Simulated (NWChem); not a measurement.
**LiCl (SMILES [Li][Cl]): levels of theory compared**

Aim: a comparison of 6 runs (HF/3-21G, B3LYP/6-31G*, B3LYP/cc-pVTZ, MP2/STO-3G, MP2/pcseg-2) of LiCl. 

Program for the calculation: NWChem 7.3.0.

7 further runs of the same task are left out: 3 that didn't finish, 4 set aside as unsound or not needed. Runs told in other sessions of the task aren't counted.

**Experimental background.**

The values below are compiled in reference works and serve as a general check on a calculation, not as a fine test. They refer to the isolated molecule, not to the rock-salt crystal or to the dimer that is also present in the vapour.

The structure of the X ¹Σ⁺ ground state is known from molecular spectroscopy, with an equilibrium bond length r_e of 2.021 Å and a rotational constant B_e of 0.7065 cm⁻¹ [1]. A second compilation gives the equilibrium distance as 2.02 Å [6]. The rotational constant depends on the isotopic masses, and together with r_e it fits ⁷Li³⁵Cl.

The harmonic wavenumber ω_e of the same state is 643.3 cm⁻¹ [1]. A gas-phase Li–Cl stretch compiled from vibrational spectroscopy is put at 643 cm⁻¹ [8], which is the same number after rounding.

The electric dipole moment is listed as 7.09 D [6], 7.13 D [7] and 23.80 × 10⁻³⁰ C m [2], the last being equivalent to about 7.1 D. The two values in debye differ by 0.04 D.

For the bond energy, the compiled values are 469 kJ/mol, described as D_e for dissociation to neutral atoms [2], 464 kJ/mol [3] and 112 kcal/mol [4]. The two values in kJ/mol differ by 5 kJ/mol, and the third, once converted, lies close to the higher of them.

The first ionisation energy of the monomer is 9.57 eV [5].

One value is doubtful as labelled: a stretch of 641 cm⁻¹, described as the fundamental [2]. Anharmonicity places the fundamental of LiCl roughly 9 cm⁻¹ below ω_e, whereas this value is only about 2 cm⁻¹ below, so it is probably a harmonic constant.

Sources

[1] a printed reference work, on spectroscopic constants of diatomic molecules
[2] a printed reference work, on ionic bonding in gas-phase alkali halide molecules
[3] a printed reference work, on melting points, boiling points and bond dissociation energies
[4] a printed reference work, on polar covalence and bond energies of gaseous halides
[5] a printed reference work, on gas-phase ionization energies and ion thermochemistry of chlorine compounds
[6] a printed reference work, on thermodynamic properties and molecular dipole moments tables
[7] a printed reference work, on bond lengths and dipole moments of small molecules
[8] a printed reference work, on vibrational frequencies versus valence and coordination number

This is context; the session makes no direct comparison.

### Step 1. The structure to begin with

The species is LiCl (2 atoms), meant as a singlet with charge 0. SMILES: `[Li][Cl]`. The shape is that of a PBE0-D4/def2-TZVP optimisation.

Bond lengths: Li1–Cl2 2.014 Å.

### Step 2. Energy and forces at HF/3-21G (run 1)

The input, geom.nw:

```
start geom
memory total 2200 mb

geometry units bohr noautosym nocenter noautoz
Li  1.61960867 -0.57846406  0.81409401
Cl -1.61960867  0.57846406 -0.81409401
end

basis spherical bse
* library 3-21G
end

scf
thresh 1e-08
maxiter 80
end

task scf gradient
```

On the command line:

```bash
$ nwchem geom.nw > geom.out
```

Standard output:

```text
[...]
  functions       =    22
[...]
  wavefunction    = RHF
[...]
         Total SCF energy =   -464.788955478031
      One-electron energy =   -671.256398542624
      Two-electron energy =    193.065869755230
 Nuclear repulsion energy =     13.401573309362
        Time for solution =      0.3s
[...]
                         RHF ENERGY GRADIENTS
    atom               coordinates                        gradient
                 x          y          z           x          y          z
   1 Li      1.619609  -0.578464   0.814094   -0.016240   0.005800  -0.008163
   2 Cl     -1.619609   0.578464  -0.814094    0.016240  -0.005800   0.008163
[...]
```

It took 0.93 s on 1 thread of Intel Xeon Platinum 8259CL at 2.50GHz (Skylake/Cascade Lake), shared host; peak memory 0.1 GiB.

### Step 3. Energy and forces at B3LYP/6-31G(d) (spherical functions) (run 2)

The input, nw.nw:

```
start nw
memory total 2200 mb
geometry units atomic noautosym nocenter noautoz
Li     1.61960867    -0.57846406     0.81409401
Cl    -1.61960867     0.57846406    -0.81409401
end
basis spherical bse
Li library 6-31G*
Cl library 6-31G*
end
dft
xc b3lyp
mult 1
grid xfine
convergence energy 1e-08
iterations 100
mulliken
end
task dft gradient
```

On the command line:

```bash
$ nwchem nw.nw > nw.out
```

Standard output:

```text
[...]
          Wavefunction type:  closed shell.
          No. of atoms     :     2
          No. of electrons :    20
[...]
          Charge           :     0
          Spin multiplicity:     1
[...]
          AO basis - number of functions:    32
[...]
              XC Information
              --------------
                         B3LYP Method XC Potential
                     Hartree-Fock (Exact) Exchange  0.200
                        Slater Exchange Functional  0.800 local
                    Becke 1988 Exchange Functional  0.720 non-local
              Lee-Yang-Parr Correlation Functional  0.810
                  VWN I RPA Correlation Functional  0.190 local
[...]
 d= 0,ls=0.0,diis     1   -467.7640626964 -4.81D+02  2.95D-02  1.82D-01     0.6
[...]
 d= 0,ls=0.0,diis     7   -467.7926292390 -1.67D-09  5.72D-07  1.62D-10     2.7
         Total DFT energy =     -467.792629238996
      One electron energy =     -673.733762988134
           Coulomb energy =      222.768151715732
    Exchange-Corr. energy =      -30.228591275956
 Nuclear repulsion energy =       13.401573309362
[...]
      Total Density - Mulliken Population Analysis
     ---------------------------------------------
    Atom       Charge   Shell Charges
 -----------   ------   -------------------------------------------------------
    1 Li   3     2.61   2.00  0.19  0.37 -0.02 -0.00  0.08
    2 Cl  17    17.39   2.00  2.00  5.97  1.39  3.62  0.54  1.87  0.00
[...]
  wavefunction    = closed shell
                         DFT ENERGY GRADIENTS
    atom               coordinates                        gradient
                 x          y          z           x          y          z
   1 Li      1.619609  -0.578464   0.814094   -0.006325   0.002259  -0.003179
   2 Cl     -1.619609   0.578464  -0.814094    0.006325  -0.002259   0.003179
[...]
```

Wall time 4.5 s (1 thread of Intel Xeon Platinum 8259CL at 2.50GHz (Skylake/Cascade Lake), shared host); peak memory 0.11 GiB.

Runs 3 to 5 aren't shown in full; the table further down has their settings and results.

### Step 4. Energy and forces at MP2/pcseg-2 (run 6)

The input, geom.nw:

```
start geom
title "ClLi mp2"
memory total 2200 mb

geometry noautosym nocenter noautoz
   Li       0.857060      -0.306110       0.430800
   Cl      -0.857060       0.306110      -0.430800
end

basis "ao basis" spherical bse
   * library pcseg-2
end

scf
   thresh 1e-08
   maxiter 80
end

mp2
   freeze core 5
   tight
end

task mp2 gradient
```

On the command line:

```bash
$ nwchem geom.nw > geom.out
```

Standard output:

```text
[...]
  functions       =    49
[...]
  wavefunction    = RHF
[...]
         Total SCF energy =   -467.041889642555
      One-electron energy =   -673.917516587228
      Two-electron energy =    193.474052706831
 Nuclear repulsion energy =     13.401574237842
        Time for solution =      7.4s
[...]
          Total MP2 energy          -467.240579997254
[...]
                         mp2 ENERGY GRADIENTS
    atom               coordinates                        gradient
                 x          y          z           x          y          z
   1 Li      1.619609  -0.578464   0.814094   -0.001069   0.000382  -0.000537
   2 Cl     -1.619609   0.578464  -0.814094    0.001069  -0.000382   0.000537
[...]
```

Wall time 19 s (1 thread of Intel Xeon Platinum 8259CL at 2.50GHz (Skylake/Cascade Lake), shared host); peak memory 0.12 GiB.

### Step 5. Overview of the runs

```csv
run,level,iteration cap,module,energy (Eh),dipole moment (D) of the reference,HOMO energy (eV),LUMO energy (eV),wall time
1,HF/3-21G,80,scf,-464.788955,7.75,-10.31,-0.32,0.93 s
2,B3LYP/6-31G* (spherical functions),100,dft,-467.792629,6.89,-6.82,-1.62,4.5 s
3,B3LYP/6-31G* (Cartesian functions),100,dft,-467.796004,6.89,–,–,4.5 s
4,B3LYP/cc-pVTZ,100,dft,-467.840847,6.79,-6.90,-1.62,29 s
5,MP2/STO-3G,80,mp2,-462.005307,5.03,-8.76,1.65,1.9 s
6,MP2/pcseg-2,80,mp2,-467.240580,7.12,-10.34,-0.28,19 s
```

### Step 6. What came out

| quantity | value |
| --- | --- |
| run 6: total energy | -467.24058 Eh |
| run 6: dipole moment (of the density that the program reports) | 7.12 D |
| run 6: HOMO energy (Hartree–Fock orbitals) | -10.34 eV |
| run 6: LUMO energy (Hartree–Fock orbitals) | -0.28 eV |
| run 6: HOMO–LUMO gap (Hartree–Fock orbitals) | 10.06 eV |
| run 6: correlation energy (5 core orbitals frozen) | -198.7 mEh |
| run 6: largest force on an atom | 0.065 eV/Å |

Over runs 1, 2, 3, 4, 6 the dipole moment (its size) runs from 6.79 D (B3LYP/cc-pVTZ) to 7.75 D (HF/3-21G). The two ends differ in method and basis. Over runs 1, 2, 4 the HOMO–LUMO gap runs from 5.20 eV (B3LYP/6-31G*) to 9.99 eV (HF/3-21G). In run 5 the basis is minimal, so the values are rough. All runs together took 59 s, the longest 29 s.
